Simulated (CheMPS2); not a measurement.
# CS (carbon monosulfide), step by step

Wanted: a series of 12 runs (DMRG/cc-pVDZ) of CS. The setting varied is the bond dimension. 

The results are computed with CheMPS2 1.8.12.

2 further runs of the same task are left out: 2 set aside as unsound or not needed.

**Experimental background.**

Carbon monosulfide is a diatomic molecule, described here in the gas phase. The values are compiled ones from reference works.

The equilibrium distance between carbon and sulfur is given as 1.53 Å [5], and a second compilation puts the bond length at 1.5349 Å [7], which rounds to the same figure. The rotational constant of the vibrational ground state, B₀, is 0.817085 cm⁻¹ [9]. Zero-point vibration makes B₀ smaller, by roughly 0.4 %, than the constant Bₑ that follows from a calculated equilibrium bond length.

The electric dipole moment is listed as 1.958 D [4] and as 1.98 D [5], a difference of about 0.02 D.

For the first ionisation energy, one compilation gives 11.33 ± 0.01 eV [1] and another 11.71 eV [2]. The higher figure is an old one and lies well above the usual value of about 11.3 eV, so the lower is to be preferred. Electron spectroscopy gives a vertical ionisation energy of 11.4 eV for the outermost valence shell [3]; this refers to ionisation at the geometry of the neutral molecule, and is to be compared with a calculation in which the ion is not allowed to relax. The electron affinity is small, at 0.21 eV [6] or 0.20 eV [2].

The energy needed to break the molecule into its atoms is listed as 173.6 ± 3.5 kcal/mol [7], an old value; more recent work places it slightly lower. The proton affinity, which measures the energy released when the gaseous molecule takes up a proton, is 791.5 kJ/mol [8].

Sources

[1] a printed reference work, on ionization potentials of gas-phase molecules
[2] a printed reference work, on absolute electronegativity and hardness of atoms and ligands
[3] a printed reference work, on molecular photoionization in astrophysics and aeronomy
[4] a printed reference work, on electric dipole moments of small molecules
[5] a printed reference work, on bond lengths and dipole moments of small molecules
[6] a printed reference work, on molecular dipole moments, polarizabilities and electron affinities
[7] a printed reference work, on bond lengths and energies of heteronuclear diatomics
[8] a printed reference work, on gas-phase proton affinities of small molecules
[9] a printed reference work, on infrared, rotational and Raman spectroscopy of small molecules

This is context; the session makes no direct comparison.

### Step 1. The molecule

CS has 2 atoms, charge 0, and is taken as a singlet. SMILES: `[C-]#[S+]`. Geometry: the measured bond length.

Bond lengths: C1–S2 1.535 Å.

### Step 2. The energy at DMRG/cc-pVDZ (ground state) (run 2)

prepare.py

```python
from pyscf import ao2mo, gto, mcscf, mp, scf
from pyscf.tools import fcidump

mol = gto.M(atom=[
    ("C", (0.000000, 0.000000, 0.000000)),
    ("S", (0.000000, 0.000000, 1.534941)),
], basis="cc-pvdz", verbose=3, max_memory=2000)
print("basis functions                = %d" % (mol.nao))
mf = scf.RHF(mol)
mf.conv_tol = 1e-10
mf.max_cycle = 200
mf.kernel()
if not mf.converged:
    mf = mf.newton().run(mf.mo_coeff, mf.mo_occ)
print(f"E(HF)                          = {mf.e_tot:.10f}")
occ_no, mo = mcscf.addons.make_natural_orbitals(mp.MP2(mf, frozen=6).run())
mf.mo_coeff = mo
cas = mcscf.CASCI(mf, 26, 10)
h1, ecore = cas.get_h1eff()
fcidump.from_integrals("FCIDUMP", h1, cas.get_h2eff(), 26, 10, nuc=ecore, ms=0)
```

chemps2.input

```
FCIDUMP = FCIDUMP
GROUP = 0
MULTIPLICITY = 1
NELECTRONS = 10
IRREP = 0
EXCITATION = 0
SWEEP_STATES = 5, 10, 10
SWEEP_ENERGY_CONV = 1e-04, 1e-04, 1e-06
SWEEP_MAX_SWEEPS = 3, 4, 6
SWEEP_NOISE_PREFAC = 0.05, 0.005, 0.0
SWEEP_DVDSON_RTOL = 3e-04, 3e-04, 3e-05
NOCC = 0
NACT = 26
NVIR = 0
MOLCAS_FIEDLER = TRUE
PRINT_CORR = TRUE
TMP_FOLDER = .
```

Command:

```
$ python prepare.py && chemps2 --file=chemps2.input
```

Log:

```text
$ python prepare.py
basis functions                = 32
converged SCF energy = -435.329683988343
E(HF)                          = -435.3296839883
E(RMP2) = -435.572960855016  E_corr = -0.243276866673803
E(SCS-RMP2) = -435.566656270598  E_corr = -0.236972282255148

$ chemps2 --file=chemps2.input

Running chemps2 version 1.8.12 () with the following options:

   FCIDUMP            = FCIDUMP
   GROUP              = c1
   MULTIPLICITY       = 1
   NELECTRONS         = 10
   IRREP              = A
   EXCITATION         = 0
   SWEEP_STATES       = [ 5 ; 10 ; 10 ]
   SWEEP_ENERGY_CONV  = [ 0.0001 ; 0.0001 ; 1e-06 ]
   SWEEP_MAX_SWEEPS   = [ 3 ; 4 ; 6 ]
   SWEEP_NOISE_PREFAC = [ 0.05 ; 0.005 ; 0 ]
   SWEEP_DVDSON_RTOL  = [ 0.0003 ; 0.0003 ; 3e-05 ]
   NOCC               = [ 0 ]
   NACT               = [ 26 ]
   NVIR               = [ 0 ]
   MOLCAS_2RDM        =
   MOLCAS_3RDM        =
   MOLCAS_F4RDM       =
   MOLCAS_FOCK        =
   MOLCAS_FIEDLER     = TRUE
   MOLCAS_MPS         = FALSE
   MOLCAS_STATE_AVG   = FALSE
   PRINT_CORR         = TRUE
   TMP_FOLDER         = .

CheMPS2::Hamiltonian : Reading FCIDUMP file FCIDUMP
CheMPS2::Hamiltonian : Finished reading FCIDUMP file FCIDUMP
   EdmistonRuedenberg::FiedlerGlobal : Cost function at start = 1438.9500055948
   EdmistonRuedenberg::FiedlerGlobal : Cost function at end   = 940.363125378941
   EdmistonRuedenberg::FiedlerGlobal : Reordering = [ 9, 8, 21, 20, 11, 12, 18, 19, 3, 4, 5, 6, 0, 2, 7, 1, 15, 16, 13, 17, 10, 23, 24, 14, 22, 25 ].

   CheMPS2: a spin-adapted implementation of DMRG for ab initio quantum chemistry

   Stats: nIt(DAVIDSON) = 8
Energy at sites (24, 25) is -424.591410303785
   Stats: nIt(DAVIDSON) = 10
Energy at sites (23, 24) is -425.301547342594
   Stats: nIt(DAVIDSON) = 7
Energy at sites (22, 23) is -426.418670371078
   Stats: nIt(DAVIDSON) = 6
Energy at sites (21, 22) is -427.36129527045
   Stats: nIt(DAVIDSON) = 7
Energy at sites (20, 21) is -428.297386804507
   Stats: nIt(DAVIDSON) = 13
Energy at sites (19, 20) is -429.487544755637
   Stats: nIt(DAVIDSON) = 7
Energy at sites (18, 19) is -429.957579510005
   Stats: nIt(DAVIDSON) = 5
Energy at sites (17, 18) is -430.480093029937
   Stats: nIt(DAVIDSON) = 5
Energy at sites (16, 17) is -430.970259004922
   Stats: nIt(DAVIDSON) = 9
Energy at sites (15, 16) is -431.509318830767
   Stats: nIt(DAVIDSON) = 10
Energy at sites (14, 15) is -431.92153532342
   Stats: nIt(DAVIDSON) = 14
Energy at sites (13, 14) is -433.161243256258
   Stats: nIt(DAVIDSON) = 9
Energy at sites (12, 13) is -433.970562383981
   Stats: nIt(DAVIDSON) = 10
Energy at sites (11, 12) is -434.091249615785
   Stats: nIt(DAVIDSON) = 18
Energy at sites (10, 11) is -434.590698881462
   Stats: nIt(DAVIDSON) = 14
Energy at sites (9, 10) is -435.003053438438
   Stats: nIt(DAVIDSON) = 6
Energy at sites (8, 9) is -435.013894200347
   Stats: nIt(DAVIDSON) = 4
Energy at sites (7, 8) is -435.015046827347
   Stats: nIt(DAVIDSON) = 3
Energy at sites (6, 7) is -435.014044467735
   Stats: nIt(DAVIDSON) = 3
Energy at sites (5, 6) is -435.014139820693
   Stats: nIt(DAVIDSON) = 3
Energy at sites (4, 5) is -435.015723227282
   Stats: nIt(DAVIDSON) = 3
Energy at sites (3, 4) is -435.015975124164
   Stats: nIt(DAVIDSON) = 3
Energy at sites (2, 3) is -435.016873068462
   Stats: nIt(DAVIDSON) = 3
Energy at sites (1, 2) is -435.016879091257
******************************************************************
***  Information on left sweep 0 of instruction 0:
***     Elapsed wall time        = 13.707415 seconds
***     Minimum energy           = -435.016879091257
***     Maximum discarded weight = 0
******************************************************************
   Stats: nIt(DAVIDSON) = 1
Energy at sites (0, 1) is -435.01687427574
   Stats: nIt(DAVIDSON) = 2
Energy at sites (1, 2) is -435.016879085016
   Stats: nIt(DAVIDSON) = 3
Energy at sites (2, 3) is -435.016894579579
   Stats: nIt(DAVIDSON) = 2
Energy at sites (3, 4) is -435.016894733708
   Stats: nIt(DAVIDSON) = 3
Energy at sites (4, 5) is -435.016918908458
   Stats: nIt(DAVIDSON) = 3
Energy at sites (5, 6) is -435.01694397485
   Stats: nIt(DAVIDSON) = 3
Energy at sites (6, 7) is -435.017119230326
   Stats: nIt(DAVIDSON) = 4
Energy at sites (7, 8) is -435.020035346243
   Stats: nIt(DAVIDSON) = 6
Energy at sites (8, 9) is -435.024676990515
   Stats: nIt(DAVIDSON) = 8
Energy at sites (9, 10) is -435.264066437201
   Stats: nIt(DAVIDSON) = 5
Energy at sites (10, 11) is -435.261149416137
   Stats: nIt(DAVIDSON) = 4
[... 28 lines left out ...]
***     Minimum energy           = -435.390157962998
***     Maximum discarded weight = 0.0210388221482881
[... 6 lines left out ...]
***     Minimum energy           = -435.435941271537
***     Maximum discarded weight = 0.00208331780661314
[... 5 lines left out ...]
***     Minimum energy           = -435.442208850719
***     Maximum discarded weight = 0.00165525577987108
[... 6 lines left out ...]
***     Minimum energy           = -435.444965160681
***     Maximum discarded weight = 0.00135487143869074
[... 5 lines left out ...]
***     Minimum energy           = -435.445650344725
***     Maximum discarded weight = 0.00135701487287939
[... 7 lines left out ...]
***     Maximum discarded weight during the last sweep     = 0.00135701487287939
[... 5 lines left out ...]
***     Minimum energy           = -435.456028594253
***     Maximum discarded weight = 6.58032382451257e-05
[... 5 lines left out ...]
***     Minimum energy           = -435.469698888941
***     Maximum discarded weight = 0.000469161145444148
[... 6 lines left out ...]
***     Minimum energy           = -435.477082490852
***     Maximum discarded weight = 0.000689378505071766
[... 5 lines left out ...]
***     Minimum energy           = -435.479039579502
***     Maximum discarded weight = 0.000568397564014794
[... 6 lines left out ...]
***     Minimum energy           = -435.480736249071
***     Maximum discarded weight = 0.000674582594265566
[... 5 lines left out ...]
***     Minimum energy           = -435.480749690409
***     Maximum discarded weight = 0.000676146747099421
[... 6 lines left out ...]
***     Minimum energy           = -435.481899351305
***     Maximum discarded weight = 0.00069218559780616
[... 5 lines left out ...]
***     Minimum energy           = -435.481891487031
***     Maximum discarded weight = 0.000687181798334654
[... 7 lines left out ...]
***     Maximum discarded weight during the last sweep     = 0.000687181798334654
[... 5 lines left out ...]
***     Minimum energy           = -435.482532717354
***     Maximum discarded weight = 0.000700992322665317
[... 5 lines left out ...]
***     Minimum energy           = -435.482528910015
***     Maximum discarded weight = 0.000699009563662403
[... 6 lines left out ...]
***     Minimum energy           = -435.482708700746
***     Maximum discarded weight = 0.00070523614836326
[... 5 lines left out ...]
***     Minimum energy           = -435.482707944941
***     Maximum discarded weight = 0.000704725307991876
[... 6 lines left out ...]
***     Minimum energy           = -435.482741848034
***     Maximum discarded weight = 0.000707031980328087
[... 5 lines left out ...]
***     Minimum energy           = -435.482741719593
***     Maximum discarded weight = 0.000706924428181762
[... 6 lines left out ...]
***     Minimum energy           = -435.482747491838
***     Maximum discarded weight = 0.000707750667710834
[... 5 lines left out ...]
***     Minimum energy           = -435.482747488684
***     Maximum discarded weight = 0.000707751163600957
[... 6 lines left out ...]
***     Minimum energy           = -435.482748523702
***     Maximum discarded weight = 0.000708037291329161
[... 5 lines left out ...]
***     Minimum energy           = -435.482748528199
***     Maximum discarded weight = 0.000708060469969513
[... 7 lines left out ...]
***     Maximum discarded weight during the last sweep     = 0.000708060469969513
[... 37 lines left out ...]
   Columns 17 to 24

    0.000000    0.000012   -0.000002   -0.000002   -0.000000   -0.000000    0.000000   -0.000000
   -0.000000   -0.000087   -0.000000   -0.000000   -0.000000   -0.000000   -0.000013   -0.000000
   -0.000000   -0.000241   -0.000000   -0.000000   -0.000000   -0.000000   -0.000007    0.000000
[... 22 lines of this table left out ...]
   -0.000000   -0.000005   -0.000000   -0.000000   -0.000000   -0.000000   -0.000016   -0.000000

   Columns 25 to 26

   -0.000000   -0.000000
   -0.000000   -0.000003
    0.000000    0.000000
[... 22 lines of this table left out ...]
   -0.000000    0.000072

--------------------------------------------------------
Spin-flip correlation function = < S_i^+ S_j^- > + < S_i^- S_j^+ >
Hamiltonian index order is used!

   Columns 1 to 8

    0.004643   -0.000952   -0.002068   -0.000667   -0.000679   -0.000029   -0.000010   -0.000181
   -0.000952    0.007867   -0.002654   -0.000000   -0.000000    0.000000    0.000000   -0.000396
   -0.002068   -0.002654    0.021026   -0.000002   -0.000003   -0.000003   -0.000002   -0.016212
[... 22 lines of this table left out ...]
   -0.000000   -0.000003    0.000000   -0.000000   -0.000000   -0.000000   -0.000000   -0.000003

   Columns 9 to 16

   -0.000002   -0.000002   -0.000061   -0.000006   -0.000003    0.000008    0.000001    0.000000
   -0.000000   -0.000000   -0.003455   -0.000000   -0.000000   -0.000304   -0.000004    0.000000
   -0.000000   -0.000000    0.000404   -0.000000   -0.000000   -0.000226   -0.000012    0.000000
[... 22 lines of this table left out ...]
   -0.000000   -0.000000   -0.000028   -0.000000   -0.000000   -0.000000   -0.000017    0.000000

   Columns 17 to 24

    0.000000    0.000012   -0.000002   -0.000002   -0.000000   -0.000000    0.000000    0.000000
    0.000000   -0.000087   -0.000000   -0.000000   -0.000000   -0.000000   -0.000013    0.000000
    0.000000   -0.000241   -0.000000   -0.000000   -0.000000   -0.000000   -0.000007    0.000000
[... 22 lines of this table left out ...]
    0.000000   -0.000005   -0.000000   -0.000000   -0.000000   -0.000000   -0.000016   -0.000000

   Columns 25 to 26

    0.000000   -0.000000
    0.000000   -0.000003
    0.000000    0.000000
[... 22 lines of this table left out ...]
   -0.000000    0.000072

--------------------------------------------------------
Density correlation function = < n_i n_j > - < n_i > * < n_j >
Hamiltonian index order is used!

   Columns 1 to 8

    0.010801    0.001011    0.001894    0.000594    0.000574   -0.002357   -0.002396   -0.004445
    0.001011    0.043530    0.003049    0.000963    0.000961   -0.013935   -0.014428   -0.003059
    0.001894    0.003049    0.047946    0.007768    0.008042   -0.009515   -0.010015   -0.032726
[... 22 lines of this table left out ...]
   -0.000026   -0.000082   -0.000067   -0.000004   -0.000004    0.000001    0.000001    0.000001

   Columns 9 to 16

   -0.000034   -0.000034   -0.000959   -0.000435   -0.000431   -0.001370   -0.001027   -0.000088
   -0.000047   -0.000047   -0.010347   -0.000603   -0.000597   -0.002268   -0.001608   -0.000195
   -0.000072   -0.000072   -0.003995   -0.001230   -0.001212   -0.004023   -0.002396   -0.000284
[... 22 lines of this table left out ...]
   -0.000000   -0.000000    0.000027   -0.000000   -0.000000   -0.000000    0.000017   -0.000000

   Columns 17 to 24

   -0.000138   -0.000735   -0.000075   -0.000076   -0.000015   -0.000015   -0.000153   -0.000024
   -0.000356   -0.000769   -0.000105   -0.000106   -0.000021   -0.000021   -0.000578   -0.000141
   -0.000412   -0.001607   -0.000226   -0.000228   -0.000041   -0.000041   -0.000372   -0.000064
[... 22 lines of this table left out ...]
   -0.000000    0.000005   -0.000000   -0.000000   -0.000000   -0.000000    0.000016   -0.000000

   Columns 25 to 26

   -0.000039   -0.000026
   -0.000200   -0.000082
   -0.000101   -0.000067
[... 22 lines of this table left out ...]
   -0.000000    0.000115

--------------------------------------------------------
Singlet diradical correlation function = < d_i,up d_j,down > + < d_i,down d_j,up > - < d_i,up > * < d_j,down > - < d_i,down > * < d_j,up >
Hamiltonian index order is used!

   Columns 1 to 8

   -0.000011    0.001001    0.002024    0.000649    0.000662    0.000338    0.000333    0.001321
    0.001001   -0.000031    0.003066    0.000625    0.000660    0.000632    0.000690    0.001336
    0.002024    0.003066   -0.000221    0.003409    0.003618    0.003380    0.003730    0.016859
[... 22 lines of this table left out ...]
    0.000009    0.000018    0.000017    0.000000    0.000000    0.000001    0.000001    0.000003

   Columns 9 to 16

    0.000001    0.000001    0.000238    0.000006    0.000004    0.000339    0.000129    0.000001
   -0.000001   -0.000001    0.003897    0.000006    0.000005    0.000521    0.000242    0.000001
   -0.000003   -0.000003    0.000751    0.000029    0.000021    0.000620    0.000251    0.000001
[... 22 lines of this table left out ...]
   -0.000000   -0.000000    0.000028    0.000000    0.000000    0.000000    0.000017   -0.000000

   Columns 17 to 24

    0.000016    0.000306    0.000002    0.000002    0.000000    0.000000    0.000061    0.000005
    0.000038    0.000308    0.000003    0.000003   -0.000000   -0.000000    0.000080    0.000012
    0.000034    0.000572    0.000012    0.000013   -0.000000   -0.000000    0.000099    0.000011
[... 22 lines of this table left out ...]
   -0.000000    0.000005    0.000000    0.000000   -0.000000   -0.000000    0.000016   -0.000000

   Columns 25 to 26

    0.000011    0.000009
    0.000027    0.000018
    0.000024    0.000017
[... 22 lines of this table left out ...]
   -0.000000   -0.000000

--------------------------------------------------------
Two-orbital mutual information = 0.5 * ( s1(i) + s1(j) - s2(i,j) ) * ( 1 - delta(i,j) )
Hamiltonian index order is used!

   Columns 1 to 8

    0           0.003762    0.005760    0.001483    0.001521    0.002076    0.002197    0.006599
    0.003762    0           0.007127    0.003138    0.003272    0.014780    0.015824    0.005242
    0.005760    0.007127    0           0.008022    0.008576    0.009291    0.010352    0.068500
[... 22 lines of this table left out ...]
    0.000038    0.000120    0.000084    0.000002    0.000003    0.000012    0.000014    0.000020

   Columns 9 to 16

    0.000063    0.000063    0.000948    0.000637    0.000633    0.002104    0.001254    0.000107
    0.000075    0.000075    0.020220    0.000715    0.000712    0.002980    0.002030    0.000339
    0.000151    0.000151    0.004234    0.001568    0.001555    0.005527    0.002876    0.000431
[... 22 lines of this table left out ...]
    0.000004    0.000004    0.000158    0.000010    0.000010    0.000017    0.000120    0.000017

   Columns 17 to 24

    0.000175    0.001479    0.000118    0.000119    0.000028    0.000028    0.000252    0.000031
    0.000581    0.001142    0.000135    0.000136    0.000033    0.000033    0.000751    0.000242
    0.000595    0.002803    0.000308    0.000311    0.000071    0.000071    0.000496    0.000086
[... 22 lines of this table left out ...]
    0.000018    0.000026    0.000008    0.000008    0.000005    0.000005    0.000070    0.000012

   Columns 25 to 26

    0.000052    0.000038
    0.000332    0.000120
    0.000132    0.000084
[... 20 lines of this table left out ...]
    0.000071    0.000012
    0           0.000012
    0.000012    0

--------------------------------------------------------
```

Wall time 29 s (1 thread of Arm Neoverse V2, shared host); peak memory 0.12 GiB.

(Part 1 of 4 ends here.)
